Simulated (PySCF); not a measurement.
**doublet [SnCl4]+: UHF/3-21G (preoptimised minimum)**

Wanted: an optimisation with harmonic vibrations of doublet [SnCl4]+. Input form: a Python script.

Program for the calculation: PySCF 2.14.0.

1 further run of the same task is left out (for a faulty analytic Hessian).

## (1) Starting point

The species is [SnCl4]+ (5 atoms), meant as a doublet with charge +1. As SMILES of the parent species, `[Cl][Sn]([Cl])([Cl])[Cl]`. All atoms were displaced at random from a relaxed shape. That shape belongs to the parent species and isn't relaxed for this state. The run starts from this shape.

Bond lengths: Cl1–Sn2 2.270 Å, Sn2–Cl3 2.326 Å, Sn2–Cl4 2.270 Å, Sn2–Cl5 2.246 Å. Angles: Cl1–Sn2–Cl3 107.9°, Cl1–Sn2–Cl4 109.4°, Cl1–Sn2–Cl5 110.2°, Cl3–Sn2–Cl4 107.5°, Cl3–Sn2–Cl5 110.3°, Cl4–Sn2–Cl5 111.4°.

## (2) An optimisation with harmonic vibrations at UHF/3-21G (preoptimised minimum)

start.xyz

```xyz
5
Cl4Sn
Cl    -1.079231    -0.162538     1.980926
Sn    -0.006155     0.046047    -0.008386
Cl     1.894918    -1.292506     0.062423
Cl    -1.335405    -0.744488    -1.670548
Cl     0.561100     2.189999    -0.360677
```

run.py

```python
import numpy
from pyscf import gto, scf, symm
from pyscf.hessian import thermo
from pyscf.geomopt.geometric_solver import kernel as optimise

mol = gto.M(
    atom='start.xyz',
    verbose=3,
    max_memory=1860,
    charge=1,
    spin=1,
    basis='3-21g',
)

mf = scf.UHF(mol)
mf.conv_tol = 1e-10
mf = mf.newton()
converged, mol_eq = optimise(mf, maxsteps=80)
print('converged:', converged)
print(mol_eq.tostring())

mf.reset(mol_eq)
mol = mol_eq
mf.kernel()
e_final = mf.e_tot
print('E(%s) = %.9f' % ('HF', e_final))
hess = mf.Hessian().kernel()
modes = thermo.harmonic_analysis(mol, hess)
print('frequencies (1/cm)', numpy.round(modes['freq_wavenumber'], 1))
symm.geom.TOLERANCE = 1e-3  # for the symmetry number
th = thermo.thermo(mf, modes['freq_au'], 298.15, 101325)
thermo.dump_thermo(mol, th)
```

Launch:

```bash
$ OMP_NUM_THREADS=1 python run.py
```

What values should one expect? Wanted: total energy; HOMO energy; LUMO energy; ⟨S²⟩; lowest harmonic wavenumber; highest harmonic wavenumber; zero-point energy; ideal-gas entropy at 298.15 K.

Answer, from the run:

Level: UHF/3-21G (preoptimised minimum).

```
                                                 quantity             value
                                             total energy    -7825.27229 Eh
                       HOMO energy (highest over α and β)         -18.46 eV
                        LUMO energy (lowest over α and β)          -7.58 eV
                                                     ⟨S²⟩             0.752
                               lowest harmonic wavenumber           36 cm⁻¹
                              highest harmonic wavenumber          442 cm⁻¹
                                        zero-point energy       10.8 kJ/mol
ideal-gas entropy at 298.15 K (symmetry number 1 as used)  99.7 cal/(mol K)
```

At the final geometry: Bond lengths: Cl1–Sn2 2.333 Å, Sn2–Cl4 2.334 Å, Sn2–Cl5 2.332 Å. Angles: Cl1–Sn2–Cl4 119.4°, Cl1–Sn2–Cl5 119.0°, Cl4–Sn2–Cl5 119.4°. All 9 modes are real, so the shape is a minimum at this level. Mulliken charges run from -0.29 on Cl4 to +1.72 on Sn2; they depend strongly on the basis. Relativity is left out although the molecule holds a heavy atom.

**Sources of the measured values.**

Photoelectron spectroscopy of the gas gives a vertical ionisation energy of 12.13 ± 0.02 eV for the 1t₁ orbital, which is a chlorine lone-pair level by symmetry, and an adiabatic value of 11.88 ± 0.05 eV [1]. The vertical energies of the deeper 2t₂ and 2a₁ orbitals are 14.29 ± 0.01 and 17.36 ± 0.05 eV [1]. The vertical values correspond to a cation held at the geometry of the neutral molecule, the adiabatic one to a relaxed cation.

Vibrational spectroscopy of the gas places the symmetric stretch ν₁ (A₁) at 369.1 cm⁻¹ and the antisymmetric stretch ν₃ (F₂) at 408.2 cm⁻¹, with the bends ν₂ (E) at 95.2 cm⁻¹ and ν₄ (F₂) at 126.1 cm⁻¹ [4]. Anharmonicity puts observed stretching fundamentals slightly below harmonic wavenumbers. The choice of chlorine isotope matters more: only chlorine moves in ν₁, so replacing all ³⁵Cl by ³⁷Cl lowers it by about 10 cm⁻¹.

Gas-phase structural work gives an Sn–Cl bond length of 2.281 Å [2], which fixes the whole geometry of the tetrahedral molecule. Vibrational averaging tends to make a measured bond length slightly longer than the equilibrium distance found by minimising the energy.

Compiled thermochemistry gives a standard enthalpy of formation from the elements of −471.5 kJ/mol [3]. This refers to the gaseous molecule and not to the liquid, the usual form of the compound at room temperature, whose enthalpy of formation is more negative.

Sources

[1] a printed reference work, on photoelectron ionization energies of small inorganic molecules
[2] a printed reference work, on bond lengths and angles of gas-phase molecules
[3] a printed reference work, on standard thermochemical data of inorganic compounds
[4] a printed reference work, on vibrational frequencies of tetrahedral halogeno compounds

Run time: the PySCF run behind this (5 atoms in its input) took 2.9 min of wall time on one thread of Arm Neoverse V1. The host was shared, so the time is rough.
